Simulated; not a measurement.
**PH (SMILES [PH]) at UCCSD(T)/cc-pVDZ**

What is the energy change on altering one bond length of PH at UCCSD(T)/cc-pVDZ? 

Program for the calculation: unnamed code.

57 further runs of the same task are left out: 57 set aside as unsound or not needed.

**What is known from experiment.**

The values here are for the free PH radical in the gas phase and its deuterated form PD, all taken from reference works. For the X ³Σ⁻ ground state, an equilibrium P–H bond length of 1.422 Å is tabulated [2]. Rotational analysis of the emission bands of ³¹P²H gives r₀ = 1.429 Å in the same state and 1.461 Å in the excited A ³Π state [3], so the bond lengthens by 0.032 Å on excitation. The r₀ values are effective lengths for the lowest vibrational level and include zero-point motion, which makes them longer than the equilibrium length by roughly 0.01 Å.

The rotational constants B₀, from the electronic emission spectrum, are 8.412 cm⁻¹ (X ³Σ⁻) and 8.025 cm⁻¹ (A ³Π) for ³¹P¹H, and 4.363 and 4.175 cm⁻¹ for the same two states of ³¹P²H [3]. Deuteration nearly halves B₀ because it almost doubles the reduced mass, while the drop from X to A in both isotopologues reflects the longer bond of the excited state. These constants also refer to the lowest vibrational level, and so lie slightly below the equilibrium constants.

The harmonic frequency ωₑ of the ground state is tabulated as 2380 cm⁻¹ [2], but this is an old value, and later measurements give about 2365 cm⁻¹. The electron affinity of the neutral radical is 1.03 eV [1].

Sources

[1] a printed reference work, on molecular dipole moments, polarizabilities and electron affinities
[2] a printed reference work, on ab initio calculations of small molecule properties
[3] a printed reference work, on spectroscopic constants of diatomic molecules

The runs below aren't set against these values.

## 1. Starting point

PH: 2 atoms, total charge 0, spin state triplet. SMILES: `[PH]`. The shape is that of a GFN2-xTB optimisation.

Bond lengths: P1–H2 1.399 Å.

## 2. The energy at UCCSD(T)/cc-pVDZ

File run.yaml:

```yaml
crystal:
  periodic: [false, false, false]
  atoms:
    - symbol: P
      position_ang: [0.000000, 0.000000, 0.000000]
    - symbol: H
      position_ang: [0.000000, 0.000000, 1.399070]
basis:
  gaussian:
    orbitals: cc-pVDZ
magnetization:
  spin_polarized: true
  initial_magnetization: 2
correlation:
  method: ccsd_t
  frozen_orbitals: {H: 0, P: 5}
accuracy: high
scf:
  omitted_lower_state_checks: [cluster_reference, increment]
```

Launch:

```bash
$ dft run run.yaml --threads 1 --pin off --max-ram 2610MiB --events-out events.jsonl --progress --plain --runs-dir runs
```

Standard output, shortened:

```text
Warning: RAYON_NUM_THREADS=1 ignored (pool sized by the plan → 1); use --threads N
Functional definition: HF
  name "HF"
[...]
414 factors; integrals over basis functions are off by at most 2.8e-9 eV
[...]
mean field -9286.86119113 eV, -341.2858539134 hartree, gradient 4.9e-8 eV, S^2 2.021512; 0 other end points of the search recorded, 0 dependent functions left out
5 core orbitals not correlated: weight in the atoms' cores, before any rotation towards them, 1.000 or more for the frozen orbitals, at most 0.000 for the correlated occupied ones
reference -9286.86119113 eV, -341.2858539134 hartree; 4, 2 occupied and 14, 16 virtual orbitals, 414 factors
second order -2.22631761 eV of doubles, -0.00000000 eV of singles
cycle   1  -2.66867100 eV  change   -4.4e-1 eV  update   5.0e-2
[...]
cycle  19  -2.84293195 eV  change  -2.4e-10 eV  update  2.2e-10
perturbative correction -0.05152157 eV, -0.0018933828 hartree
Total energy: -9289.75564465 eV, -341.3922231183 hartree
Checks for a lower state left out: cluster_reference, increment
```

Run time: 0.38 s. Hardware: 1 thread of Arm Neoverse V1, shared host.

## 3. The distorted shape at the same level

File input.yaml:

```yaml
crystal:
  periodic: [false, false, false]
  atoms:
    - symbol: P
      position_ang: [0.000000, 0.000000, -0.349730]
    - symbol: H
      position_ang: [0.000000, 0.000000, 1.399070]
basis:
  gaussian:
    orbitals: cc-pVDZ
magnetization:
  spin_polarized: true
  initial_magnetization: 2
correlation:
  method: ccsd_t
  frozen_orbitals: {H: 0, P: 5}
accuracy: high
scf:
  omitted_lower_state_checks: [cluster_reference, increment]
```

Launch:

```bash
$ dft run input.yaml --threads 1 --pin off --max-ram 2610MiB --events-out events.jsonl --progress --plain --runs-dir runs
```

Standard output, shortened:

```text
Warning: RAYON_NUM_THREADS=1 ignored (pool sized by the plan → 1); use --threads N
[... 2 set-up lines as earlier in the session ...]
[...]
410 factors; integrals over basis functions are off by at most 2.8e-9 eV
[...]
mean field -9286.14962434 eV, -341.2597043163 hartree, gradient 3.0e-8 eV, S^2 2.034804; 0 other end points of the search recorded, 0 dependent functions left out
5 core orbitals not correlated: weight in the atoms' cores, before any rotation towards them, 1.000 or more for the frozen orbitals, at most 0.000 for the correlated occupied ones
reference -9286.14962434 eV, -341.2597043163 hartree; 4, 2 occupied and 14, 16 virtual orbitals, 410 factors
second order -2.30066175 eV of doubles, -0.00000000 eV of singles
cycle   1  -2.77036674 eV  change   -4.7e-1 eV  update   5.9e-2
[...]
cycle  23  -2.99380786 eV  change   2.1e-10 eV  update  3.9e-10
perturbative correction -0.06874637 eV, -0.0025263826 hartree
Total energy: -9289.21217858 eV, -341.3722511085 hartree
Checks for a lower state left out: cluster_reference, increment
```

Wall time 0.4 s (1 thread of Arm Neoverse V1, shared host).

## 4. Outcome

Level: UCCSD(T)/cc-pVDZ, 5 core orbitals frozen.

| quantity | value |
| --- | --- |
| first shape: total energy | -341.39222 Eh |
| first shape: correlation energy (5 core orbitals frozen) | -106.4 mEh |
| first shape: (T) correction | -1.89 mEh |
| first shape: ⟨S²⟩ of the reference determinant | 2.022 |
| first shape: T1 diagnostic | 0.015 |
| distorted shape: total energy | -341.37225 Eh |
| distorted shape: correlation energy (5 core orbitals frozen) | -112.5 mEh |
| distorted shape: (T) correction | -2.53 mEh |
| distorted shape: ⟨S²⟩ of the reference determinant | 2.035 |
| distorted shape: T1 diagnostic | 0.017 |
| energy change with the P1–H2 bond stretched from 1.399 to 1.749 Å | 0.543 eV |

In words: With the P1–H2 bond stretched from 1.399 to 1.749 Å the energy rises by 0.54 eV (52.4 kJ/mol). The first shape isn't relaxed at this level, so the change isn't measured from a minimum. The triples (first shape) make up 1.8 % of the correlation energy. The triples (distorted shape) make up 2.2 % of the correlation energy.
